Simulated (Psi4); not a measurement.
# Cl2 (chlorine): MP2-F12/cc-pVDZ-F12 (density fitting, density fitting for correlation)

Aim: the energy change on altering one bond length of Cl2 (chlorine) at MP2-F12/cc-pVDZ-F12 (density fitting, density fitting for correlation), from 2 runs. Input form: a Python script.

Program for the calculation: Psi4 1.11.

2 further runs of the same task are left out: 2 set aside as unsound or not needed.

**What is known from experiment.**

Molecular chlorine, $\mathrm{Cl_2}$: measured properties

Chlorine is a diatomic gas under ordinary conditions. The values below are compiled ones from reference works and describe the gaseous molecule.

Spectroscopy gives an equilibrium bond length of $0.1989\ \mathrm{nm}$ [7]. Another compilation has $1.99\ \text{Å}$ [2], and an old value from band spectra is $1.98\ \text{Å}$ [8]. The harmonic constant of the stretching vibration is listed as $559.7\ \mathrm{cm^{-1}}$ [2]. An older spectroscopic value of $564.9\ \mathrm{cm^{-1}}$ [7] is doubtful, since it lies above the usual harmonic constant of about $560\ \mathrm{cm^{-1}}$, and the observed fundamental is lower still.

The spectroscopic dissociation energy $D_0$ is $2.481\ \mathrm{eV}$ [7]. The bond dissociation energy at $298\ \mathrm{K}$, from thermochemical data, is $58.2\ \mathrm{kcal/mol}$ [5], or about $2.5\ \mathrm{eV}$; the same figure is also tabulated simply as the bond energy [6]. The value at $298\ \mathrm{K}$ is expected to exceed $D_0$ by about $0.04\ \mathrm{eV}$, because it includes the thermal enthalpy of the atoms and the molecule. A static calculation without spin-orbit coupling should give a well deeper than $D_0$ by roughly $0.1\ \mathrm{eV}$, about one third of it from zero-point energy and the rest from the spin-orbit lowering of the two free atoms.

The first ionization energy is given as $11.48 \pm 0.01\ \mathrm{eV}$ [1] and as $11.50\ \mathrm{eV}$ [2]. For the electron affinity there are two older values, $2.44\ \mathrm{eV}$ [13] and $2.5\ \mathrm{eV}$ [12]. Both are close to the accepted adiabatic affinity of about $2.4\ \mathrm{eV}$; the vertical affinity is much smaller, as the bond lengthens considerably in the anion.

The mean polarizability volume is $4.50\ \text{Å}^3$ from molar refraction [11]. Other compiled values are $4.6 \times 10^{-30}\ \mathrm{m^3}$ [10] and an older $46.1 \times 10^{-25}\ \mathrm{cm^3}$ [9], which agree with each other at about $4.6\ \text{Å}^3$.

The molar heat capacity of the gas at constant pressure is $34.13\ \mathrm{J\,K^{-1}\,mol^{-1}}$ at $288.15\ \mathrm{K}$ and $1\ \mathrm{atm}$ [4]. At constant volume it is $6.01\ \mathrm{cal\,K^{-1}\,mol^{-1}}$ at room temperature [3], slightly below the usual value of roughly $6.1$ in the same unit.

Sources

[1] a printed reference work, on ionization potentials of molecular species
[2] a printed reference work, on atomic polarizabilities and spectroscopic constants of diatomic molecules
[3] a printed reference work, on kinetic theory and specific heats of gases
[4] a printed reference work, on heat capacities of gases and energy equipartition
[5] a printed reference work, on bond dissociation energies of gaseous molecules
[6] a printed reference work, on lone pairs, electronegativity and diatomic bond energies
[7] a printed reference work, on molecular spectroscopy data for small molecules
[8] a printed reference work, on interatomic potentials and constants of diatomic molecules
[9] a printed reference work, on high-pressure gas chromatography with supercritical mobile phases
[10] a printed reference work, on induced dipole interactions and molecular polarizabilities
[11] a printed reference work, on dipole moments and polarizabilities of small molecules
[12] a printed reference work, on ionization and excitation processes in gas plasmas
[13] a printed reference work, on molecular dipole moments, polarizabilities and electron affinities

This is context; the session makes no direct comparison.

**1. Starting point**

The species is Cl2 (2 atoms), meant as a singlet with charge 0. As SMILES, `ClCl`. Geometry: relaxed at GFN2-xTB.

Bond lengths: Cl1–Cl2 2.016 Å.

**2. The energy at MP2-F12/cc-pVDZ-F12 (density fitting, density fitting for correlation)**

cl2.xyz reads:

```xyz
2
Cl2
Cl     0.859850    -0.286310     0.440860
Cl    -0.859850     0.286310    -0.440860
```

cl2.py reads:

```python
import psi4

psi4.set_memory(1600000000)
psi4.set_num_threads(1)
psi4.set_output_file('cl2.out', False)

with open('cl2.xyz') as f:
    atoms = ''.join(f.readlines()[2:])
molecule = psi4.geometry('0 1\n' + atoms + '')

psi4.set_options({
    'basis': 'cc-pVDZ-F12',
    'scf_type': 'df',
    'freeze_core': True,
})

energy_value, wavefunction = psi4.energy("mp2-f12", molecule=molecule, return_wfn=True)
print(f'total energy {energy_value:.8f} hartree = {energy_value * 27.211386:.5f} eV')
```

Started as:

```sh
$ python cl2.py
```

cl2.out:

```text
[...]
  Running in d2h symmetry.
[...]
  Nuclear repulsion =   75.873834115185900
[...]
  Multiplicity = 1
[...]
  Nalpha       = 17
  Nbeta        = 17
[...]
    Number of basis functions: 78
[...]
   @DF-RHF iter   1:  -918.97962290896044   -1.92598e-01   6.90550e-03 DIIS/ADIIS
[...]
   @DF-RHF iter   9:  -918.99461737337731   -1.13687e-12   8.12707e-09 DIIS
[...]
    Orbital Energies [Eh]
    ---------------------
    Doubly Occupied:
       1Ag  -104.901019     1B3u -104.901017     2Ag   -10.622556
       2B3u  -10.622400     3Ag    -8.090236     3B3u   -8.090003
       1B2u   -8.085896     1B1u   -8.085896     1B1g   -8.085890
       1B2g   -8.085890     4Ag    -1.213746     4B3u   -1.019581
       5Ag    -0.595635     2B1u   -0.566187     2B2u   -0.566187
       2B2g   -0.446861     2B1g   -0.446861
[...]
  @DF-RHF Final Energy:  -918.99461737337731
   => Energetics <=
    Nuclear Repulsion Energy =             75.8738341151859004
    One-Electron Energy =               -1420.8851808715717198
    Two-Electron Energy =                 426.0167293830085669
    Total Energy =                       -918.9946173733771957
[...]
 Multipole Moments:
 ------------------------------------------------------------------------------------
     Multipole            Electronic (a.u.)      Nuclear  (a.u.)        Total (a.u.)
 ------------------------------------------------------------------------------------
 L = 1.  Multiply by 2.5417464519 to convert [e a0] to [Debye]
 Dipole X            :          0.0000000            0.0000000            0.0000000
 Dipole Y            :          0.0000000            0.0000000            0.0000000
 Dipole Z            :          0.0000000            0.0000000            0.0000000
 Magnitude           :                                                    0.0000000
[...]
```

On the terminal:

```text
total energy -919.44674490 hartree = -25019.42028 eV
```

It took 21 s on 1 thread of Intel Xeon Platinum 8259CL at 2.50GHz (Skylake/Cascade Lake), shared host; peak memory 0.66 GiB.

**3. The distorted shape at the same level**

cl2.xyz reads:

```xyz
2
Cl2
Cl     0.687922    -0.229062     0.352710
Cl    -0.859850     0.286310    -0.440860
```

run.py reads:

```python
import psi4

psi4.set_memory('1600 MB')
psi4.set_num_threads(1)
psi4.set_output_file('run.log', False)

with open('cl2.xyz') as f:
    atoms = ''.join(f.readlines()[2:])
mol = psi4.geometry('0 1\n' + atoms + '')

psi4.set_options({
    'basis': 'cc-pVDZ-F12',
    'scf_type': 'df',
    'freeze_core': True,
})

energy_value = psi4.energy('mp2-f12')
print(f'mp2-f12 energy: {energy_value:.10f} Eh')
```

Started as:

```sh
$ python run.py
```

run.log:

```text
[...]
  Running in d2h symmetry.
[...]
  Nuclear repulsion =   84.301962798030701
[...]
  Multiplicity = 1
[...]
  Nalpha       = 17
  Nbeta        = 17
[...]
    Number of basis functions: 78
[...]
   @DF-RHF iter   1:  -918.95612323154194    2.04945e-01   7.63831e-03 ADIIS/DIIS
[...]
   @DF-RHF iter   9:  -918.97623593014714   -1.47793e-12   7.03660e-09 DIIS
[...]
    Orbital Energies [Eh]
    ---------------------
    Doubly Occupied:
       1Ag  -104.888667     1B3u -104.888664     2Ag   -10.614969
       2B3u  -10.614643     3Ag    -8.083698     3B3u   -8.082974
       1B1u   -8.078014     1B2u   -8.078014     1B2g   -8.077977
       1B1g   -8.077977     4Ag    -1.286486     4B3u   -0.994263
       5Ag    -0.631605     2B1u   -0.598995     2B2u   -0.598995
       2B2g   -0.422783     2B1g   -0.422783
[...]
  @DF-RHF Final Energy:  -918.97623593014714
   => Energetics <=
    Nuclear Repulsion Energy =             84.3019627980307007
    One-Electron Energy =               -1437.6733820829817887
    Two-Electron Energy =                 434.3951833548040327
    Total Energy =                       -918.9762359301471406
[...]
 Multipole Moments:
 ------------------------------------------------------------------------------------
     Multipole            Electronic (a.u.)      Nuclear  (a.u.)        Total (a.u.)
 ------------------------------------------------------------------------------------
 L = 1.  Multiply by 2.5417464519 to convert [e a0] to [Debye]
 Dipole X            :          0.0000000            0.0000000            0.0000000
 Dipole Y            :          0.0000000            0.0000000            0.0000000
 Dipole Z            :          0.0000000            0.0000000            0.0000000
 Magnitude           :                                                    0.0000000
[...]
```

The script printed:

```text
mp2-f12 energy: -919.4336388989 Eh
```

Wall time 21 s (1 thread of Intel Xeon Platinum 8259CL at 2.50GHz (Skylake/Cascade Lake), shared host); peak memory 0.65 GiB.

**4. What came out**

Level: MP2-F12/cc-pVDZ-F12 (density fitting, density fitting for correlation), 10 core orbitals frozen.

| quantity | value |
| --- | --- |
| first shape: total energy | -919.44674 Eh |
| first shape: HOMO energy (Hartree–Fock orbitals) | -12.16 eV |
| first shape: LUMO energy (Hartree–Fock orbitals) | 0.41 eV |
| first shape: HOMO–LUMO gap (Hartree–Fock orbitals) | 12.57 eV |
| first shape: correlation energy (10 core orbitals frozen) | -442.9 mEh |
| distorted shape: total energy | -919.43364 Eh |
| distorted shape: HOMO energy (Hartree–Fock orbitals) | -11.50 eV |
| distorted shape: LUMO energy (Hartree–Fock orbitals) | 1.48 eV |
| distorted shape: HOMO–LUMO gap (Hartree–Fock orbitals) | 12.99 eV |
| distorted shape: correlation energy (10 core orbitals frozen) | -443.7 mEh |
| energy change with the Cl1–Cl2 bond shortened from 2.016 to 1.814 Å | 0.357 eV |

What this shows: With the Cl1–Cl2 bond shortened from 2.016 to 1.814 Å the energy rises by 0.36 eV (8.2 kcal/mol). The first shape isn't relaxed at this level, so the change isn't measured from a minimum.
